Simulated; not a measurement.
**PbTe (SMILES [Te][Pb]) at RPA@PBE0/def2-TZVPP (core potential)**

What is the vertical singlet–triplet gap of PbTe at RPA@PBE0/def2-TZVPP (core potential)? 

Program for the calculation: unnamed code.

3 further runs of the same task are left out: 3 that didn't finish.

**What is known from experiment.**

These values, all taken from reference works, describe the free molecule and not the rock-salt crystal. The equilibrium bond length from microwave spectroscopy is $r_e = 2.5950$ Å [2]. It corresponds to the minimum of a computed potential curve, with no correction for vibrational averaging.

The harmonic frequency of the $X\,^1\Sigma$ ground state is $\omega_e = 211.8\ \mathrm{cm^{-1}}$, from an old compilation based on the band heads of electronic spectra [3]. It is to be compared with a harmonic frequency, though heads are displaced from band origins, so agreement to the last digit means little.

Band heads also give $\omega_e$ for five excited states: $141.37\ \mathrm{cm^{-1}}$ for $A$, $145.51\ \mathrm{cm^{-1}}$ for $B$, $142.6\ \mathrm{cm^{-1}}$ for $D$, $176.4\ \mathrm{cm^{-1}}$ for $F$ and $159.6\ \mathrm{cm^{-1}}$ for $G$ [3]. All lie below the ground-state value. In so heavy a molecule spin-orbit coupling mixes the excited states, and a calculation has to include it before its states can be matched to these.

The compiled bond dissociation enthalpy, for PbTe going to Pb and Te, is $249.8 \pm 10\ \mathrm{kJ\,mol^{-1}}$ [1], which makes it a coarse test. Here spin-orbit coupling is decisive: it lowers the separated atoms by roughly $1.3$ eV in total and the molecule by much less, so a calculation without it overbinds.

Sources

[1] a printed reference work, on cation exchange thermodynamics in metal chalcogenide nanomaterials
[2] a printed reference work, on gas-phase molecular structures of inorganic molecules
[3] a printed reference work, on spectroscopic constants of diatomic molecules

This is context; the session makes no direct comparison.

**1. The system as given**

PbTe: 2 atoms, total charge 0, spin state singlet. As SMILES, `[Te][Pb]`. The coordinates come from a PBE0-D4/def2-TZVP relaxation.

Bond lengths: Te1–Pb2 2.590 Å.

**2. A single-point energy at RPA@PBE0/def2-TZVPP (core potential)**

File input.yaml:

```yaml
crystal:
  periodic: [false, false, false]
  atoms:
    - {symbol: Te, position_ang: [-0.000000, 0.000000, -0.008980]}
    - {symbol: Pb, position_ang: [0.000000, -0.000000, 2.580890]}
basis:
  gaussian: {orbitals: def2-TZVPP}
hamiltonian: {xc: {name: PBE0}}
correlation: {method: rpa, frozen_orbitals: {Pb: 4, Te: 4}}
accuracy: high
```

Launch:

```bash
$ dft run input.yaml --threads 1 --pin off --max-ram 3480MiB --events-out events.jsonl --progress --plain --runs-dir runs
```

The program printed:

```text
Warning: RAYON_NUM_THREADS=1 ignored (pool sized by the plan → 1); use --threads N
Functional definition: PBE0
  name "PBE0"
  parameter a = 0.25
  parameter kappa = 0.804
  parameter beta = 0.06672455060314922
  exchange = (1 - a)*pbe_x(kappa = kappa, mu = beta*pi^2/3) + a*exact_x
  correlation = pbe_c(beta = beta)
1756 factors; integrals over basis functions are off by at most 3.4e-9 eV
mean field evaluation 1: about -12541.6718 eV, gradient 2.1e1 eV
mean field evaluation 2: about -12541.7066 eV, gradient 2.1e1 eV
mean field evaluation 4: about -12543.6355 eV, gradient 5.1e0 eV
mean field evaluation 8: about -12543.6794 eV, gradient 7.3e-1 eV
mean field evaluation 16: about -12543.6805 eV, gradient 9.8e-5 eV
mean field -12543.68048299 eV, -460.9717553378 hartree, gradient 3.8e-8 eV, S^2 0.000000; 0 other end points of the search recorded, 0 dependent functions left out
8 core orbitals not correlated: weight in the atoms' cores, before any rotation towards them, 1.000 or more for the frozen orbitals, at most 0.000 for the correlated occupied ones
reference -12486.80720664 eV, -458.8817009820 hartree; 15, 15 occupied and 77, 77 virtual orbitals, 1756 factors
Total energy: -12513.30153396 eV, -459.8553495524 hartree
```

Wall time 17 s (1 thread of Arm Neoverse V1, shared host); peak memory 0.37 GiB.

**3. The triplet, same level**

File job.yaml:

```yaml
crystal:
  periodic: [false, false, false]
  atoms:
    - {symbol: Te, position_ang: [-0.000000, 0.000000, -0.008980]}
    - {symbol: Pb, position_ang: [0.000000, -0.000000, 2.580890]}
basis:
  gaussian: {orbitals: def2-TZVPP}
correlation: {method: rpa, frozen_orbitals: {Pb: 4, Te: 4}}
magnetization: {spin_polarized: true, initial_magnetization: 2}
hamiltonian: {xc: pbe0}
accuracy: high
```

Launch:

```bash
$ dft run job.yaml --threads 1 --pin off --max-ram 3480MiB --events-out events.jsonl --progress --plain --runs-dir runs
```

The program printed, shortened:

```text
Warning: RAYON_NUM_THREADS=1 ignored (pool sized by the plan → 1); use --threads N
Functional definition: PBE0
  name "PBE0"
[...]
1756 factors; integrals over basis functions are off by at most 3.4e-9 eV
[...]
mean field -12541.77621286 eV, -460.9017747012 hartree, gradient 2.2e-8 eV, S^2 2.006096; 10 other end points of the search recorded, 0 dependent functions left out
8 core orbitals not correlated: weight in the atoms' cores, before any rotation towards them, 1.000 or more for the frozen orbitals, at most 0.000 for the correlated occupied ones
reference -12485.77900965 eV, -458.8439154398 hartree; 16, 14 occupied and 76, 78 virtual orbitals, 1756 factors
Total energy: -12511.35046945 eV, -459.7836492543 hartree
```

Wall time 77 s (1 thread of Arm Neoverse V1, shared host); peak memory 0.46 GiB.

**4. What came out**

Level: RPA@PBE0/def2-TZVPP (core potential), 8 core orbitals frozen.

| quantity | value |
| --- | --- |
| singlet: total energy | -459.85535 Eh |
| singlet: RPA correlation energy (valence) | -973.6 mEh |
| triplet: total energy | -459.78365 Eh |
| triplet: RPA correlation energy (valence) | -939.7 mEh |
| triplet: ⟨S²⟩ of the reference determinant | 2.006 |
| vertical energy of the triplet above the singlet | 1.951 eV |

**Reading.** At this shape the triplet lies 1.95 eV (188 kJ/mol) above the singlet.
